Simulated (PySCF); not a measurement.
# GeO (SMILES [O]=[Ge]): PBE0/STO-3G

What is the vertical ionisation energy of GeO at PBE0/STO-3G? Input form: a Python script.

The calculation is run with PySCF 2.14.0.

13 further runs of the same task are left out: 6 that didn't finish, 7 set aside as unsound or not needed.

**What is known from experiment.**

Germanium monoxide is a closed-shell diatomic with ten valence electrons, isovalent with CO and SiO, and it has a short, strong and polar multiple bond.

The equilibrium Ge–O distance in the X ¹Σ⁺ ground state, compiled from spectroscopy, is 1.625 Å [2]. Two other reference works give 1.651 Å [3] and 1.650 Å [4] for the gaseous molecule. These are old values, too long by about 0.03 Å, and the shorter distance is the one to set beside a computed equilibrium geometry.

The harmonic wavenumber ωₑ of the ground state is 986.49 cm⁻¹, also a compiled spectroscopic value [2]. The observed stretching fundamental of ⁷⁴Ge¹⁶O in an inert gas matrix is 973 cm⁻¹ [5]. The two are different quantities: anharmonicity lowers the fundamental by roughly 9 cm⁻¹, and the matrix can shift it further. A harmonic calculation therefore belongs beside ωₑ.

For the strength of the bond, reference works give 669 kJ/mol [6] and, in an older compilation, a dissociation energy of 6.89 eV [7]; on a common scale they differ by about 4 kJ/mol. Both are somewhat higher than the later accepted value of roughly 660 kJ/mol. The polarity of the bond appears in a total dipole moment of 3.282 D for the gaseous molecule [1].

The compiled standard entropy of the gas, 219.91 J/(mol K) [8], is an old value, lower than later tables by about 4 J/(mol K).

Sources

[1] a printed reference work, on electric dipole moments of small molecules
[2] a printed reference work, on spectroscopic constants of ground-state diatomic molecules
[3] a printed reference work, on bond energies and lengths of gaseous monoxides
[4] a printed reference work, on bond properties of heteronuclear diatomic molecules
[5] a printed reference work, on vibrational frequencies of diatomic molecules and radicals
[6] a printed reference work, on melting points, boiling points and bond dissociation energies
[7] a printed reference work, on electron affinities and diatomic molecule dissociation energies
[8] a printed reference work, on germanium electrode potentials and thermodynamic data

This is context; the session makes no direct comparison.

## (1) The molecule

The species is GeO (2 atoms), meant as a singlet with charge 0. SMILES: `[O]=[Ge]`. Geometry: a GFN2-xTB relaxation, a rough one for these elements and not checked as a minimum.

Bond lengths: O1–Ge2 1.576 Å.

## (2) A single-point energy at PBE0/STO-3G

File run.py:

```python
# GeO
from pyscf import gto, dft

mol = gto.M(
    atom='''
O      0.000000     0.000000     0.000000
Ge     0.000000     0.000000     2.979134
''',
    basis='sto-3g',
    unit='bohr',
    verbose=3,
    max_memory=1860,
)

myscf = dft.RKS(mol)
myscf.xc = 'pbe0'
myscf.grids.level = 5
myscf.conv_tol = 1e-10
myscf.kernel()
if not myscf.converged:
    myscf = myscf.newton().run(myscf.mo_coeff, myscf.mo_occ)

e_final = myscf.e_tot
print('E(%s) = %.9f' % ('PBE0', e_final))
```

Launch:

```
OMP_NUM_THREADS=1 python run.py
```

Output:

```text
converged SCF energy = -2126.93565767044
E(PBE0) = -2126.935657670
```

Wall time 1.7 s (1 thread of Intel Xeon Platinum 8488C (Sapphire Rapids), shared host); peak memory 0.19 GiB.

## (3) The doublet cation, same level

File input.py:

```python
from pyscf import gto, dft

mol = gto.M(
    atom='''
O      0.000000     0.000000     0.000000
Ge     0.000000     0.000000     1.576490
''',
    charge=1,
    basis='sto-3g',
    verbose=3,
    spin=1,
    max_memory=1860,
)

myscf = dft.UKS(mol)
myscf.xc = 'pbe0'
myscf.conv_tol = 1e-10
myscf.grids.level = 5
myscf.kernel()
if not myscf.converged:
    myscf = myscf.newton().run(myscf.mo_coeff, myscf.mo_occ)

etot = myscf.e_tot
print('E(%s) = %.9f' % ('PBE0', etot))
```

Launch:

```
OMP_NUM_THREADS=1 python input.py
```

Output:

```text
converged SCF energy = -2126.64258110397  <S^2> = 0.75719756  2S+1 = 2.0071847
E(PBE0) = -2126.642581104
```

Run time: 2.8 s. Hardware: 1 thread of Intel Xeon Platinum 8488C (Sapphire Rapids), shared host; peak memory 0.2 GiB.

## (4) What came out

At PBE0/STO-3G:

```
                                          quantity           value
                         singlet GeO: total energy  -2126.93566 Eh
                        singlet GeO: dipole moment          0.71 D
                          singlet GeO: HOMO energy        -3.95 eV
                          singlet GeO: LUMO energy         2.23 eV
                        singlet GeO: HOMO–LUMO gap         6.18 eV
                      doublet cation: total energy  -2126.64258 Eh
doublet cation: HOMO energy (highest over α and β)       -15.63 eV
 doublet cation: LUMO energy (lowest over α and β)       -11.60 eV
                              doublet cation: ⟨S²⟩           0.757
vertical ionisation energy (to the doublet cation)        7.975 eV
```

**Reading.** The vertical ionisation energy comes to 7.98 eV (184 kcal/mol). −ε(HOMO) before ionisation, 3.95 eV, is 4.02 eV below this ionisation energy. In a minimal basis such a difference can be off by several eV, whatever the method.
